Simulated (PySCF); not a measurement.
# AlO (oxoaluminum) at UBLYP/def2-TZVPPD

What is the vertical ionisation energy of AlO (oxoaluminum) at UBLYP/def2-TZVPPD? Input form: a Python script.

The calculation is run with PySCF 2.14.0.

2 further runs of the same task are left out: 2 set aside as unsound or not needed.

**Experimental background.**

Q: How long is the bond?
A: A compiled value for the doublet Σ ground state is 1.6176 Å [4].

Q: What is known of its rotation and vibration?
A: For ²⁷Al¹⁶O in its ²Σ⁺ ground state, the compiled equilibrium rotational constant B_e is 0.6413856 cm⁻¹ [5]. The harmonic wavenumber ω_e is given as 979.49 cm⁻¹ [5] and 979.2 cm⁻¹ [1]. Both are harmonic constants, to be set beside a harmonic calculation; anharmonicity puts the observed fundamental lower by roughly 14 cm⁻¹.

Q: How strong is the bond?
A: Compiled spectroscopic data give D₀ = 4.23 × 10⁴ cm⁻¹, counted from the ground vibrational state [1]; this is about 5.2 eV. Two older compiled values lie on either side, at 106 kcal/mol (about 4.6 eV) [2] and 5.98 eV [3]. The first is preferred, since later determinations fall near 5.3 eV and the older two miss them widely.

Q: What separates D₀ from a calculated well depth?
A: Zero-point energy makes the well depth larger than D₀ by about 0.06 eV. A calculation without spin-orbit coupling adds roughly 0.02 eV more, because it misses the lowering of the separated atoms.

Q: What is the enthalpy of formation?
A: Compiled values for the gas are 91.2 kJ/mol [6] and 83.68 kJ/mol [7]. Both are old, and later evaluations are lower, near 67 kJ/mol.

Sources

[1] a printed reference work, on spectroscopic constants of ground-state diatomic molecules
[2] a printed reference work, on flame atomization and dissociation of metal compounds
[3] a printed reference work, on flame emission and atomic absorption spectrometry
[4] a printed reference work, on bond properties of heteronuclear diatomic molecules
[5] a printed reference work, on spectroscopic constants of diatomic molecules
[6] a printed reference work, on standard thermodynamic properties of inorganic substances
[7] a printed reference work, on thermochemical data of aluminium and boron compounds

The runs below aren't set against these values.

## Step 1: The system as given

AlO has 2 atoms, charge 0, and is taken as a doublet. SMILES: `[O]=[Al]`. The shape comes from GFN2-xTB, which is rough for such elements, and wasn't checked as a minimum.

Bond lengths: O1–Al2 1.570 Å.

## Step 2: A single-point energy at UBLYP/def2-TZVPPD

Contents of calc.py:

```python
from pyscf import gto, dft

system = gto.Mole()
system.atom = [
    ('O', (0.000000, 0.000000, 0.000000)),
    ('Al', (0.000000, 0.000000, 1.570050)),
]
system.max_memory = 1860
system.basis = 'def2-tzvppd'
system.verbose = 3
system.spin = 1
system.charge = 0
system.build()

mf = dft.UKS(system)
mf.xc = 'blyp'
mf.conv_tol = 1e-10
mf.grids.level = 5
mf.kernel()
if not mf.converged:
    mf = mf.newton().run(mf.mo_coeff, mf.mo_occ)

etot = mf.e_tot
print(f'total energy: {etot:.8f} hartree')
```

The run is started by

```bash
$ OMP_NUM_THREADS=1 python calc.py
```

The program printed:

```text
converged SCF energy = -317.664003811233  <S^2> = 0.753429  2S+1 = 2.0034261
total energy: -317.66400381 hartree
```

It took 11 s on 1 thread of Arm Neoverse V1, shared host; peak memory 0.41 GiB.

## Step 3: The singlet cation

Contents of run.py:

```python
from pyscf import gto, dft

molecule = gto.Mole()
molecule.atom = [
    ('O', (0.000000, 0.000000, 0.000000)),
    ('Al', (0.000000, 0.000000, 1.570050)),
]
molecule.basis = 'def2-tzvppd'
molecule.verbose = 3
molecule.max_memory = 1860
molecule.charge = 1
molecule.build()

myscf = dft.RKS(molecule)
myscf.xc = 'blyp'
myscf.conv_tol = 1e-10
myscf.grids.level = 5
myscf.kernel()
if not myscf.converged:
    myscf = myscf.newton().run(myscf.mo_coeff, myscf.mo_occ)

e_final = myscf.e_tot
print('Final energy', e_final)
```

The run is started by

```bash
$ OMP_NUM_THREADS=1 python run.py
```

The program printed:

```text
converged SCF energy = -317.296828075198
Final energy -317.2968280751982
```

Wall time 6.3 s (1 thread of Arm Neoverse V1, shared host); peak memory 0.4 GiB.

## Step 4: Summary of results

At UBLYP/def2-TZVPPD:

```
                                          quantity          value
                         doublet AlO: total energy  -317.66400 Eh
                        doublet AlO: dipole moment         4.05 D
   doublet AlO: HOMO energy (highest over α and β)       -6.39 eV
    doublet AlO: LUMO energy (lowest over α and β)       -5.26 eV
                                 doublet AlO: ⟨S²⟩          0.753
                      singlet cation: total energy  -317.29683 Eh
                       singlet cation: HOMO energy      -14.12 eV
                       singlet cation: LUMO energy      -13.63 eV
                     singlet cation: HOMO–LUMO gap        0.49 eV
vertical ionisation energy (to the singlet cation)       9.991 eV
```

The vertical ionisation energy comes to 9.99 eV (964 kJ/mol). Only the singlet of the ionised species was computed; a triplet could lie lower.
